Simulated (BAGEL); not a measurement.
# KBr (SMILES [K][Br]): NEVPT2(8,8)/def2-TZVPP (density fitting with qzvpp-jkfit)

What is the energy change on altering one bond length of KBr at NEVPT2(8,8)/def2-TZVPP (density fitting with qzvpp-jkfit)? 

Program for the calculation: BAGEL 1.2.2.

4 further runs of the same task are left out: 1 that didn't finish, 3 set aside as unsound or not needed. Runs told in other sessions of the task aren't counted.

**Experimental background.**

Q: How long is the bond?
A: The equilibrium K–Br separation is given as 0.282 nm in a reference work [3]. This applies to the isolated molecule, not to the crystal.

Q: How much energy is needed to break it?
A: Reference works give 3.97 eV [3], 91.5 kcal/mol [4] and 378.7 kJ/mol [2]. The first two agree within rounding, and the third is lower by about 4 kJ/mol, or 0.04 eV. Spin–orbit coupling matters more than this spread: it lowers the ground level of the free bromine atom by about 0.15 eV, so a calculation that omits it gives a dissociation energy too high by about that amount.

Q: How large is the dipole moment?
A: Two compiled magnitudes are 10.63 D [5] and 10.41 D [6]. The second is an older value, and later measurements support the first.

Q: Does the molecule bind an extra electron?
A: Yes. The compiled electron affinity of the neutral molecule is 0.642 ± 0.01 eV [1], so the anion is stable against loss of the electron.

Q: What is known of the field gradient at the bromine nucleus?
A: The quadrupole coupling constant of ⁷⁹Br has a magnitude of 10.244 MHz in a 1955 compilation [7]. Comparing it with a computed field gradient also requires the nuclear quadrupole moment of ⁷⁹Br.

Sources

[1] a printed reference work, on electron affinities of molecules and radicals
[2] a printed reference work, on melting points, boiling points and bond dissociation energies
[3] a printed reference work, on ionic bonding in diatomic molecules
[4] a printed reference work, on polar covalence and bond energies of gaseous halides
[5] a printed reference work, on molecular shape, bond polarity and dipole moments
[6] a printed reference work, on bond lengths and dipole moments of small molecules
[7] a printed reference work, on nuclear quadrupole coupling in diatomic halides

The runs below aren't set against these values.

### 1 Starting point

The species is KBr (2 atoms), meant as a singlet with charge 0. SMILES: `[K][Br]`. The shape is that of a PBE0-D4/def2-TZVP optimisation.

Bond lengths: K1–Br2 2.848 Å.

### 2 The energy at NEVPT2(8,8)/def2-TZVPP (density fitting with qzvpp-jkfit)

File job.json:

```json
{ "bagel" : [

{
  "title" : "molecule",
  "basis" : "tzvpp",
  "df_basis" : "qzvpp-jkfit",
  "angstrom" : true,
  "geometry" : [
    { "atom" : "K", "xyz" : [       1.227000,      -0.459700,       0.613400 ] },
    { "atom" : "Br", "xyz" : [      -1.197500,       0.399500,      -0.609300 ] }
  ]
},

{ "title" : "hf" },

{ "title" : "nevpt2", "nstate" : 1, "nact" : 8, "nclosed" : 23, "nspin" : 0, "maxiter" : 200, "natocc" : true, "ncore" : 14 },

{ "title" : "print", "file" : "orbitals.molden", "orbitals" : true }

]}
```

The run is started by

```bash
$ BAGEL_NUM_THREADS=1 BAGEL job.json > job.out
```

Output:

```text
* using 1 threads per process

  ===============================================================
  ===============================================================

  *** Geometry ***

  { "atom" : "K", "xyz" : [      2.318694,     -0.868707,      1.159158 ] },
  { "atom" : "Br", "xyz" : [     -2.262947,      0.754946,     -1.151410 ] },

  Number of auxiliary basis functions:      426

  Since a DF basis is specified, we compute 2- and 3-index integrals:
    o Being stored without compression. Storage requirement is 0.022 GB

  Number of basis functions:       81
  Number of electrons      :       54

    * METHOD: MOLECULE                             0.16

  *** RHF ***

  === Nuclear Repulsion ===
   123.5589840277

      * DIIS with orbital gradients will be used.

  === RHF iteration (tzvpp) ===
      0      -3171.62229827          0.00705488           0.06
      1      -3171.65651492          0.00371598           0.05
      2      -3171.66124022          0.00033266           0.06
      3      -3171.66132109          0.00007593           0.06
      4      -3171.66132841          0.00001230           0.05
      5      -3171.66132860          0.00000268           0.05
      6      -3171.66132861          0.00000096           0.05
      7      -3171.66132862          0.00000018           0.05
      8      -3171.66132862          0.00000005           0.06
      9      -3171.66132862          0.00000001           0.06
     10      -3171.66132862          0.00000000           0.06
    * SCF iteration converged.

    * Permanent dipole moment:
           (   -3.727658,     1.321016,    -1.879896) a.u.

    * METHOD: HF                                   0.81

    * freezing 14 orbitals
  ---------------------------
      CASSCF calculation
  ---------------------------

    * nstate   :      1
    * nclosed  :     23
    * nact     :      8
    * nvirt    :     50
  === CASSCF iteration (tzvpp) ===

    * Using the second-order algorithm

      0  0     -3171.66135992     1.23e-05      0.05

      1  0     -3171.66214578     3.18e-04      0.25

      2  0     -3171.67698940     1.30e-03      0.35

      3  0     -3171.69861722     5.42e-04      0.37

      4  0     -3171.70696112     3.51e-04      0.37

      5  0     -3171.71045620     2.72e-04      0.40

      6  0     -3171.71151591     1.71e-04      0.41

      7  0     -3171.71177289     8.98e-05      0.41

      8  0     -3171.71186689     5.24e-05      0.41

      9  0     -3171.71191543     3.48e-05      0.39

     10  0     -3171.71194462     2.54e-05      0.42

     11  0     -3171.71196411     1.99e-05      0.43

     12  0     -3171.71197842     1.67e-05      0.42

     13  0     -3171.71198993     1.48e-05      0.43

     14  0     -3171.71200000     1.38e-05      0.45

     15  0     -3171.71200953     1.35e-05      0.45

     16  0     -3171.71201923     1.37e-05      0.47

     17  0     -3171.71202978     1.44e-05      0.47

     18  0     -3171.71204195     1.56e-05      0.46

     19  0     -3171.71205681     1.73e-05      0.47

     20  0     -3171.71207582     1.97e-05      0.46

     21  0     -3171.71210102     2.28e-05      0.48

     22  0     -3171.71213500     2.65e-05      0.47

     23  0     -3171.71218024     3.05e-05      0.47

     24  0     -3171.71223720     3.39e-05      0.44

     25  0     -3171.71230146     3.52e-05      0.46

     26  0     -3171.71236302     3.35e-05      0.47

     27  0     -3171.71241152     2.89e-05      0.47

     28  0     -3171.71244294     2.29e-05      0.43

     29  0     -3171.71246018     1.70e-05      0.43

     30  0     -3171.71246856     1.21e-05      0.41

     31  0     -3171.71247236     8.42e-06      0.39

     32  0     -3171.71247413     6.05e-06      0.40

     33  0     -3171.71247527     5.22e-06      0.38

     34  0     -3171.71247675     6.28e-06      0.39

     35  0     -3171.71247986     9.23e-06      0.37

     36  0     -3171.71248730     1.44e-05      0.36

     37  0     -3171.71250568     2.27e-05      0.35

     38  0     -3171.71255202     3.68e-05      0.37

     39  0     -3171.71267392     6.25e-05      0.37

     40  0     -3171.71302817     1.17e-04      0.38

     41  0     -3171.71429164     2.58e-04      0.38

     42  0     -3171.71907157     5.00e-04      0.38

     43  0     -3171.72365996     2.89e-04      0.40

     44  0     -3171.72415072     7.64e-05      0.43

     45  0     -3171.72417778     1.85e-05      0.40

     46  0     -3171.72417955     4.96e-06      0.42

     47  0     -3171.72417969     1.46e-06      0.44

     48  0     -3171.72417970     4.74e-07      0.42

     49  0     -3171.72417970     1.67e-07      0.42

     50  0     -3171.72417970     6.24e-08      0.41

     51  0     -3171.72417970     2.42e-08      0.42

     52  0     -3171.72417970     9.60e-09      0.40

    * Second-order optimization converged. *

     guess   0:   closed 1111....             open ........

  === FCI iteration ===

      0  0     -3171.66100120     4.77e-03      0.00
      1  0     -3171.72179984     1.17e-03      0.00
      2  0     -3171.72411834     1.95e-04      0.00
      3  0     -3171.72417792     3.12e-05      0.00
      4  0     -3171.72417962     7.18e-06      0.00
      5  0     -3171.72417970     1.45e-06      0.00
      6  0     -3171.72417970     2.71e-07      0.00
      7  0     -3171.72417970     4.46e-08      0.00
      8  0     -3171.72417970     7.94e-09      0.00
      9  0     -3171.72417970     1.14e-09      0.00
     10  0     -3171.72417970     1.50e-10      0.00
     11  0 *   -3171.72417970     2.15e-11      0.00

     * ci vector, state   0, <S^2> = -0.0000
       2222....    -0.9819256464
       222...2.     0.0532949274

  === DF-NEVPT2 calculation ===

    * 3-index integral transformation done
    * assembly done

      NEVPT2 correlation energy:   -0.3716821094      0.14

          (+0)     -0.2052185439
          (+0)'    -0.0144264774
          (+1)     -0.0259833319
          (+1)'    -0.0000997240
          (+2)     -0.0032604644
          (-1)     -0.0205588607
          (-1)'    -0.0422992965
          (-2)     -0.0598354107

      NEVPT2 total energy:       -3172.0958618134

    * METHOD: NEVPT2                              28.00

    * METHOD: PRINT                                0.01

  ===============================================================
```

Run time: 29 s. Hardware: 1 thread of Arm Neoverse V2, shared host; peak memory 0.56 GiB.

### 3 The distorted shape, same level

File calc.json:

```json
{ "bagel" : [

{
  "title" : "molecule",
  "basis" : "tzvpp",
  "df_basis" : "qzvpp-jkfit",
  "angstrom" : true,
  "geometry" : [
    { "atom" : "K", "xyz" : [    1.590706,   -0.588591,    0.796821 ] },
    { "atom" : "Br", "xyz" : [   -1.197500,    0.399500,   -0.609300 ] }
  ]
},
{
  "title" : "hf"
},
{
  "title" : "nevpt2",
  "nstate" : 1,
  "nact" : 8,
  "nclosed" : 23,
  "maxiter" : 200,
  "natocc" : true,
  "ncore" : 14
},
{
  "title" : "print",
  "file" : "orbitals.molden",
  "orbitals" : true
}

]}
```

The run is started by

```bash
$ BAGEL_NUM_THREADS=1 BAGEL calc.json > calc.out
```

Output:

```text
* using 1 threads per process

  ===============================================================
  ===============================================================

  *** Geometry ***

  { "atom" : "K", "xyz" : [      3.005999,     -1.112276,      1.505773 ] },
  { "atom" : "Br", "xyz" : [     -2.262947,      0.754946,     -1.151410 ] },

  Number of auxiliary basis functions:      426

  Since a DF basis is specified, we compute 2- and 3-index integrals:
    o Being stored without compression. Storage requirement is 0.022 GB

  Number of basis functions:       81
  Number of electrons      :       54

    * METHOD: MOLECULE                             0.16

  *** RHF ***

  === Nuclear Repulsion ===
   107.4413949322

      * DIIS with orbital gradients will be used.

  === RHF iteration (tzvpp) ===
      0      -3171.61640289          0.00670367           0.06
      1      -3171.65020750          0.00371489           0.06
      2      -3171.65505025          0.00030302           0.06
      3      -3171.65513911          0.00008042           0.06
      4      -3171.65514942          0.00001682           0.06
      5      -3171.65514987          0.00000403           0.05
      6      -3171.65514991          0.00000096           0.06
      7      -3171.65514991          0.00000028           0.06
      8      -3171.65514991          0.00000007           0.05
      9      -3171.65514991          0.00000002           0.06
     10      -3171.65514991          0.00000001           0.06
    * SCF iteration converged.

    * Permanent dipole moment:
           (   -4.430794,     1.570195,    -2.234495) a.u.

    * METHOD: HF                                   0.83

    * freezing 14 orbitals
  ---------------------------
      CASSCF calculation
  ---------------------------

    * nstate   :      1
    * nclosed  :     23
    * nact     :      8
    * nvirt    :     50
  === CASSCF iteration (tzvpp) ===

    * Using the second-order algorithm

      0  0     -3171.65517313     9.87e-06      0.05

      1  0     -3171.65572130     2.55e-04      0.28

      2  0     -3171.66679756     1.29e-03      0.34

      3  0     -3171.68815727     9.19e-04      0.35

      4  0     -3171.69880480     2.93e-04      0.40

      5  0     -3171.70191929     2.77e-04      0.43

      6  0     -3171.70392723     3.08e-04      0.43

      7  0     -3171.70506822     2.03e-04      0.42

      8  0     -3171.70544417     1.09e-04      0.39

      9  0     -3171.70559698     6.68e-05      0.38

     10  0     -3171.70569084     4.97e-05      0.41

     11  0     -3171.70576884     4.43e-05      0.42

     12  0     -3171.70585128     4.59e-05      0.42

     13  0     -3171.70595673     5.34e-05      0.44

     14  0     -3171.70610758     6.56e-05      0.44

     15  0     -3171.70631844     7.81e-05      0.42

     16  0     -3171.70655614     8.04e-05      0.42

     17  0     -3171.70673785     6.55e-05      0.41

     18  0     -3171.70682806     4.26e-05      0.39

     19  0     -3171.70686009     2.40e-05      0.41

     20  0     -3171.70686943     1.30e-05      0.42

     21  0     -3171.70687193     7.14e-06      0.42

     22  0     -3171.70687257     4.02e-06      0.41

     23  0     -3171.70687273     2.26e-06      0.42

     24  0     -3171.70687277     1.26e-06      0.40

     25  0     -3171.70687278     6.89e-07      0.41

     26  0     -3171.70687278     3.71e-07      0.40

     27  0     -3171.70687279     1.98e-07      0.40

     28  0     -3171.70687279     1.05e-07      0.40

     29  0     -3171.70687279     5.50e-08      0.40

     30  0     -3171.70687279     2.94e-08      0.40

     31  0     -3171.70687279     1.72e-08      0.38

     32  0     -3171.70687279     1.38e-08      0.36

     33  0     -3171.70687279     1.54e-08      0.37

     34  0     -3171.70687279     1.97e-08      0.36

     35  0     -3171.70687279     2.57e-08      0.35

     36  0     -3171.70687279     3.37e-08      0.36

     37  0     -3171.70687279     4.42e-08      0.40

     38  0     -3171.70687279     5.81e-08      0.40

     39  0     -3171.70687279     7.62e-08      0.40

     40  0     -3171.70687279     1.00e-07      0.40

     41  0     -3171.70687279     1.31e-07      0.40

     42  0     -3171.70687279     1.72e-07      0.41

     43  0     -3171.70687279     2.26e-07      0.40

     44  0     -3171.70687279     2.97e-07      0.41

     45  0     -3171.70687280     3.90e-07      0.40

     46  0     -3171.70687281     5.12e-07      0.42

     47  0     -3171.70687283     6.72e-07      0.41

     48  0     -3171.70687286     8.83e-07      0.40

     49  0     -3171.70687291     1.16e-06      0.39

     50  0     -3171.70687300     1.52e-06      0.37

     51  0     -3171.70687315     2.00e-06      0.39

     52  0     -3171.70687341     2.63e-06      0.41

     53  0     -3171.70687386     3.45e-06      0.38

     54  0     -3171.70687463     4.54e-06      0.36

     55  0     -3171.70687598     5.98e-06      0.36

     56  0     -3171.70687831     7.89e-06      0.35

     57  0     -3171.70688235     1.04e-05      0.37

     58  0     -3171.70688944     1.39e-05      0.36

     59  0     -3171.70690199     1.88e-05      0.36

     60  0     -3171.70692466     2.58e-05      0.35

     61  0     -3171.70696708     3.67e-05      0.35

     62  0     -3171.70705151     5.48e-05      0.36

     63  0     -3171.70723926     8.92e-05      0.35

     64  0     -3171.70774717     1.65e-04      0.39

     65  0     -3171.70956276     3.42e-04      0.40

     66  0     -3171.71469380     4.64e-04      0.41

     67  0     -3171.71717600     2.05e-04      0.40

     68  0     -3171.71738689     5.51e-05      0.41

     69  0     -3171.71740206     1.49e-05      0.40

     70  0     -3171.71740330     4.36e-06      0.41

     71  0     -3171.71740341     1.35e-06      0.43

     72  0     -3171.71740343     4.38e-07      0.44

     73  0     -3171.71740343     1.49e-07      0.43

     74  0     -3171.71740343     5.30e-08      0.44

     75  0     -3171.71740343     1.97e-08      0.42

     76  0     -3171.71740343     7.54e-09      0.37

    * Second-order optimization converged. *

     guess   0:   closed 1111....             open ........

  === FCI iteration ===

      0  0     -3171.65482907     4.73e-03      0.00
      1  0     -3171.71503704     1.16e-03      0.00
      2  0     -3171.71734303     1.93e-04      0.00
      3  0     -3171.71740169     3.06e-05      0.00
      4  0     -3171.71740334     7.01e-06      0.00
      5  0     -3171.71740342     1.43e-06      0.00
      6  0     -3171.71740343     2.80e-07      0.00
      7  0     -3171.71740343     4.80e-08      0.00
      8  0     -3171.71740343     8.69e-09      0.00
      9  0     -3171.71740343     1.23e-09      0.00
     10  0     -3171.71740343     1.65e-10      0.00
     11  0 *   -3171.71740343     2.41e-11      0.00

     * ci vector, state   0, <S^2> = -0.0000
       2222....    -0.9819908404
       222.2...     0.0546726966

  === DF-NEVPT2 calculation ===

    * 3-index integral transformation done
    * assembly done

      NEVPT2 correlation energy:   -0.3698606364      0.14

          (+0)     -0.2066795688
          (+0)'    -0.0132296832
          (+1)     -0.0249207371
          (+1)'    -0.0001064414
          (+2)     -0.0031585222
          (-1)     -0.0191162054
          (-1)'    -0.0421496825
          (-2)     -0.0604997958

      NEVPT2 total energy:       -3172.0872640633

    * METHOD: NEVPT2                              36.36

    * METHOD: PRINT                                0.01

  ===============================================================
```

It took 38 s on 1 thread of Arm Neoverse V2, shared host; peak memory 0.56 GiB.

### 4 Results

Level: NEVPT2(8,8)/def2-TZVPP (density fitting with qzvpp-jkfit), 14 core orbitals frozen.

| quantity | value |
| --- | --- |
| first shape: total energy | -3172.09586 Eh |
| distorted shape: total energy | -3172.08726 Eh |
| energy change with the K1–Br2 bond stretched from 2.848 to 3.275 Å | 0.234 eV |

With the K1–Br2 bond stretched from 2.848 to 3.275 Å the energy rises by 0.23 eV (22.6 kJ/mol). The first shape isn't relaxed at this level, so the change isn't measured from a minimum.
